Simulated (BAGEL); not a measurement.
# ClF (chlorine monofluoride): CASPT2(14,8)/6-31G(d) (density fitting with cc-pvqz-jkfit, spherical functions)

What is the energy change on altering one bond length of ClF (chlorine monofluoride) at CASPT2(14,8)/6-31G* (density fitting with cc-pvqz-jkfit, spherical functions)? 

The results are computed with BAGEL 1.2.2.

7 further runs of the same task are left out: 2 that didn't finish, 5 set aside as unsound or not needed.

**What is known from experiment.**

These values for the free ClF molecule come from reference works and suit a general check of a calculation better than a fine test.

The equilibrium Cl–F distance is given as $1.63$ Å [4], and a second compilation has $1.6281$ Å [5]. The two agree on rounding, and the equilibrium distance can be set directly beside a computed energy minimum.

For the bond dissociation energy, the compiled values are $61.0$ kcal/mol at 298 K [1], $60.5$ kcal/mol [2] and $60.3$ kcal/mol [3], a span of $0.7$ kcal/mol. A static bond energy computed without spin-orbit coupling lies above the 0 K dissociation energy by roughly 2 kcal/mol, about half of it zero-point energy and half the spin-orbit lowering of the free atoms, while the 298 K enthalpy is itself roughly 1 kcal/mol above the 0 K value.

The formation enthalpies agree less well. At 298 K one compilation gives $-13.5$ kcal/mol [10] and another $-50.3$ kJ/mol [11], or about $-12$ kcal/mol; an old value for 0 K is $-12.12 \pm 0.6$ kcal/mol [9]. The quantity hardly changes between these temperatures, so all three can be compared. Taken with the well-known enthalpies of the free atoms, the 298 K bond energy implies about $-13$ kcal/mol, which favours the more negative figure; the other two are doubtful.

The dipole moment is $0.88$ D [4] or $0.89$ D [6], which tests the magnitude of a computed dipole to about a hundredth of a debye.

The quadrupole coupling constant $eqQ$ of $^{35}$Cl is $-146.0$ MHz [8], and the same magnitude appears unsigned in another compilation [7]. A computed field gradient at chlorine must first be converted with a nuclear quadrupole moment, whose adopted value affects the comparison.

Sources

[1] a printed reference work, on bond dissociation energies of gaseous molecules
[2] a printed reference work, on bond properties of heteronuclear diatomic molecules
[3] a printed reference work, on bond lengths and energies of heteronuclear diatomics
[4] a printed reference work, on bond lengths and dipole moments of small molecules
[5] a printed reference work, on bond force constants and lengths of diatomic molecules
[6] a printed reference work, on preparation and properties of halogen fluorides
[7] a printed reference work, on nuclear quadrupole coupling in diatomic halides
[8] a printed reference work, on nuclear quadrupole coupling constants in molecules
[9] a printed reference work, on enthalpies of formation of small gas molecules
[10] a printed reference work, on thermodynamic properties of gaseous interhalogen compounds
[11] a printed reference work, on standard thermodynamic properties of inorganic substances

This is context; the session makes no direct comparison.

## (1) Starting point

ClF: 2 atoms, total charge 0, spin state singlet. SMILES: `FCl`. The coordinates come from a PBE0-D4/def2-TZVP relaxation.

Bond lengths: F1–Cl2 1.620 Å.

## (2) A single-point energy at CASPT2(14,8)/6-31G(d) (density fitting with cc-pvqz-jkfit, spherical functions)

job.json

```json
{ "bagel" : [

{
  "title" : "molecule",
  "basis" : "6-31gs.json",
  "df_basis" : "cc-pvqz-jkfit",
  "angstrom" : true,
  "geometry" : [
    { "atom" : "F", "xyz" : [    0.000000,    0.000000,    0.031290 ] },
    { "atom" : "Cl", "xyz" : [    0.000000,    0.000000,    1.650960 ] }
  ]
},
{
  "title" : "hf"
},
{
  "title" : "casscf",
  "nstate" : 1,
  "nact" : 8,
  "nclosed" : 6,
  "nspin" : 0,
  "maxiter" : 200,
  "natocc" : true
},
{
  "title" : "print",
  "file" : "orbitals.molden",
  "orbitals" : true
},
{
  "title" : "smith",
  "method" : "caspt2",
  "ms" : true,
  "xms" : true,
  "sssr" : true,
  "shift" : 0.0,
  "ncore" : 6
}

]}
```

The basis set 6-31G* is read from a file made from the Basis Set Exchange's data (not shown).

Started as:

```
$ BAGEL_NUM_THREADS=1 BAGEL job.json > job.out
```

Log:

```text
* using 1 threads per process

  ===============================================================
  ===============================================================

  *** Geometry ***

  { "atom" : "F", "xyz" : [      0.000000,      0.000000,      0.059130 ] },
  { "atom" : "Cl", "xyz" : [      0.000000,      0.000000,      3.119862 ] },

  Number of auxiliary basis functions:      254

  Since a DF basis is specified, we compute 2- and 3-index integrals:
    o Being stored without compression. Storage requirement is 0.002 GB

  Number of basis functions:       32
  Number of electrons      :       26

    * METHOD: MOLECULE                             0.03

  *** RHF ***

  === Nuclear Repulsion ===
    49.9880304213

      * DIIS with orbital gradients will be used.

  === RHF iteration (6-31gs.json) ===
      0       -558.76365217          0.02469384           0.00
      1       -558.79549690          0.01562825           0.00
      2       -558.81627376          0.00156029           0.00
      3       -558.81657355          0.00037057           0.00
      4       -558.81659307          0.00007871           0.00
      5       -558.81659464          0.00002348           0.00
      6       -558.81659479          0.00000327           0.00
      7       -558.81659479          0.00000074           0.00
      8       -558.81659479          0.00000030           0.00
      9       -558.81659479          0.00000006           0.00
     10       -558.81659479          0.00000001           0.00
     11       -558.81659479          0.00000000           0.00
    * SCF iteration converged.

    * Permanent dipole moment:
           (   -0.000000,    -0.000000,    -0.485458) a.u.

    * METHOD: HF                                   0.07

  ---------------------------
      CASSCF calculation
  ---------------------------

    * nstate   :      1
    * nclosed  :      6
    * nact     :      8
    * nvirt    :     18
  === CASSCF iteration (6-31gs.json) ===

    * Using the second-order algorithm

      0  0      -558.83692531     5.62e-03      0.01

      1  0      -558.85401684     2.33e-03      0.03

      2  0      -558.85457592     4.64e-04      0.03

      3  0      -558.85460131     9.66e-05      0.03

      4  0      -558.85460296     2.02e-05      0.03

      5  0      -558.85460308     6.69e-06      0.03

      6  0      -558.85460309     3.17e-06      0.03

      7  0      -558.85460309     1.45e-06      0.03

      8  0      -558.85460309     6.23e-07      0.03

      9  0      -558.85460309     2.57e-07      0.03

     10  0      -558.85460309     1.03e-07      0.03

     11  0      -558.85460309     4.08e-08      0.03

     12  0      -558.85460309     1.60e-08      0.03

     13  0      -558.85460309     6.22e-09      0.02

    * Second-order optimization converged. *

     guess   0:   closed 1111111.             open ........

  === FCI iteration ===

      0  0      -558.81533548     3.04e-02      0.00
      1  0      -558.85305349     6.04e-03      0.00
      2  0      -558.85450598     1.49e-03      0.00
      3  0      -558.85460042     2.49e-04      0.00
      4  0      -558.85460299     4.80e-05      0.00
      5  0      -558.85460309     5.48e-06      0.00
      6  0      -558.85460309     8.60e-07      0.00
      7  0      -558.85460309     1.68e-07      0.00
      8  0      -558.85460309     5.34e-09      0.00
      9  0      -558.85460309     6.80e-10      0.00
     10  0 *    -558.85460309     6.26e-11      0.00

     * ci vector, state   0, <S^2> = -0.0000
       2222222.    -0.9858214165
       222222.2     0.1622222377

    * METHOD: CASSCF                               0.38

    * METHOD: PRINT                                0.00

  === SMITH program ===

    * freezing 6 orbitals

    * Approximate memory requirement for SMITH calulation per MPI process:
      o Storage requirement for T-amplitude, lambda, and residual is 0.00 GB
      o Storage requirement for MO integrals is 0.00 GB
    * Calculating and saving rdm4f

    * Zeroth order energy : state  0      -11.7280597162

    * CASPT2 iteration is performed using redundant basis

      ---- iteration ----

        0    -0.26543090     0.01307336      0.05
        1    -0.26660871     0.00113516      0.05
        2    -0.26662665     0.00009355      0.05
        3    -0.26662674     0.00001079      0.05
        4    -0.26662674     0.00000124      0.05
        5    -0.26662674     0.00000013      0.05

      -------------------

    * CASPT2 energy : state  0     -559.1212298344
        reference weight              0.9317796511

    * METHOD: SMITH                                0.78

  ===============================================================
```

It took 1.4 s on 1 thread of Arm Neoverse V2, shared host.

## (3) The distorted shape, same level

caspt2.json

```json
{ "bagel" : [

{
  "title" : "molecule",
  "basis" : "6-31gs.json",
  "df_basis" : "cc-pvqz-jkfit",
  "angstrom" : true,
  "geometry" : [
    { "atom" : "F", "xyz" : [    0.000000,    0.000000,   -0.454640 ] },
    { "atom" : "Cl", "xyz" : [    0.000000,    0.000000,    1.650960 ] }
  ]
},
{
  "title" : "hf"
},
{
  "title" : "casscf",
  "nstate" : 1,
  "nact" : 8,
  "nclosed" : 6,
  "maxiter" : 200,
  "natocc" : true
},
{
  "title" : "print",
  "file" : "orbitals.molden",
  "orbitals" : true
},
{
  "title" : "smith",
  "method" : "caspt2",
  "ms" : true,
  "xms" : true,
  "sssr" : true,
  "shift" : 0.0,
  "ncore" : 6
}

]}
```

The basis set 6-31G* is read from a file made from the Basis Set Exchange's data (not shown).

Started as:

```
$ BAGEL_NUM_THREADS=1 BAGEL caspt2.json > caspt2.out
```

Log:

```text
* using 1 threads per process

  ===============================================================
  ===============================================================

  *** Geometry ***

  { "atom" : "F", "xyz" : [      0.000000,      0.000000,     -0.859145 ] },
  { "atom" : "Cl", "xyz" : [      0.000000,      0.000000,      3.119862 ] },

  Number of auxiliary basis functions:      254

  Since a DF basis is specified, we compute 2- and 3-index integrals:
    o Being stored without compression. Storage requirement is 0.002 GB

  Number of basis functions:       32
  Number of electrons      :       26

    * METHOD: MOLECULE                             0.03

  *** RHF ***

  === Nuclear Repulsion ===
    38.4518014972

      * DIIS with orbital gradients will be used.

  === RHF iteration (6-31gs.json) ===
      0       -558.59854168          0.03523335           0.00
      1       -558.59134272          0.03834636           0.00
      2       -558.73627107          0.00243272           0.00
      3       -558.73765433          0.00070563           0.00
      4       -558.73780190          0.00020622           0.00
      5       -558.73781704          0.00007135           0.00
      6       -558.73781832          0.00000615           0.00
      7       -558.73781832          0.00000147           0.00
      8       -558.73781832          0.00000030           0.00
      9       -558.73781832          0.00000007           0.00
     10       -558.73781832          0.00000002           0.00
     11       -558.73781832          0.00000001           0.00
    * SCF iteration converged.

    * Permanent dipole moment:
           (    0.000000,     0.000000,    -0.808882) a.u.

    * METHOD: HF                                   0.07

  ---------------------------
      CASSCF calculation
  ---------------------------

    * nstate   :      1
    * nclosed  :      6
    * nact     :      8
    * nvirt    :     18
  === CASSCF iteration (6-31gs.json) ===

    * Using the second-order algorithm

      0  0      -558.81317428     1.71e-02      0.01

      1  0      -558.83091345     1.71e-03      0.03

      2  0      -558.83101795     4.08e-04      0.03

      3  0      -558.83102263     1.08e-04      0.03

      4  0      -558.83102297     2.97e-05      0.03

      5  0      -558.83102300     8.31e-06      0.03

      6  0      -558.83102300     2.34e-06      0.03

      7  0      -558.83102300     6.63e-07      0.03

      8  0      -558.83102300     1.88e-07      0.03

      9  0      -558.83102300     5.34e-08      0.03

     10  0      -558.83102300     1.52e-08      0.03

     11  0      -558.83102300     4.31e-09      0.02

    * Second-order optimization converged. *

     guess   0:   closed 1111111.             open ........

  === FCI iteration ===

      0  0      -558.72926655     3.34e-02      0.00
      1  0      -558.82209920     1.09e-02      0.00
      2  0      -558.83063970     2.44e-03      0.00
      3  0      -558.83098397     7.10e-04      0.00
      4  0      -558.83102001     1.96e-04      0.00
      5  0      -558.83102269     5.88e-05      0.00
      6  0      -558.83102295     2.17e-05      0.00
      7  0      -558.83102299     7.26e-06      0.00
      8  0      -558.83102300     1.32e-06      0.00
      9  0      -558.83102300     3.01e-07      0.00
     10  0      -558.83102300     3.03e-08      0.00
     11  0      -558.83102300     3.53e-09      0.00
     12  0 *    -558.83102300     6.51e-12      0.00

     * ci vector, state   0, <S^2> = 0.0000
       2222222.    -0.9231361578
       222222.2     0.3814901278

    * METHOD: CASSCF                               0.32

    * METHOD: PRINT                                0.00

  === SMITH program ===

    * freezing 6 orbitals

    * Approximate memory requirement for SMITH calulation per MPI process:
      o Storage requirement for T-amplitude, lambda, and residual is 0.00 GB
      o Storage requirement for MO integrals is 0.00 GB
    * Calculating and saving rdm4f

    * Zeroth order energy : state  0      -11.2005485790

    * CASPT2 iteration is performed using redundant basis

      ---- iteration ----

        0    -0.25459278     0.00662941      0.05
        1    -0.25486857     0.00028308      0.05
        2    -0.25486994     0.00002069      0.05
        3    -0.25486994     0.00000117      0.05
        4    -0.25486994     0.00000007      0.05

      -------------------

    * CASPT2 energy : state  0     -559.0858929430
        reference weight              0.9319398204

    * METHOD: SMITH                                0.82

  ===============================================================
```

Run time: 1.4 s. Hardware: 1 thread of Arm Neoverse V2, shared host.

## (4) Summary of results

Level: CASPT2(14,8)/6-31G* (density fitting with cc-pvqz-jkfit, spherical functions), 6 core orbitals frozen.

| quantity | value |
| --- | --- |
| first shape: total energy | -559.12123 Eh |
| distorted shape: total energy | -559.08589 Eh |
| energy change with the F1–Cl2 bond stretched from 1.620 to 2.106 Å | 0.962 eV |

With the F1–Cl2 bond stretched from 1.620 to 2.106 Å the energy rises by 0.96 eV (22.2 kcal/mol). The first shape isn't relaxed at this level, so the change isn't measured from a minimum.
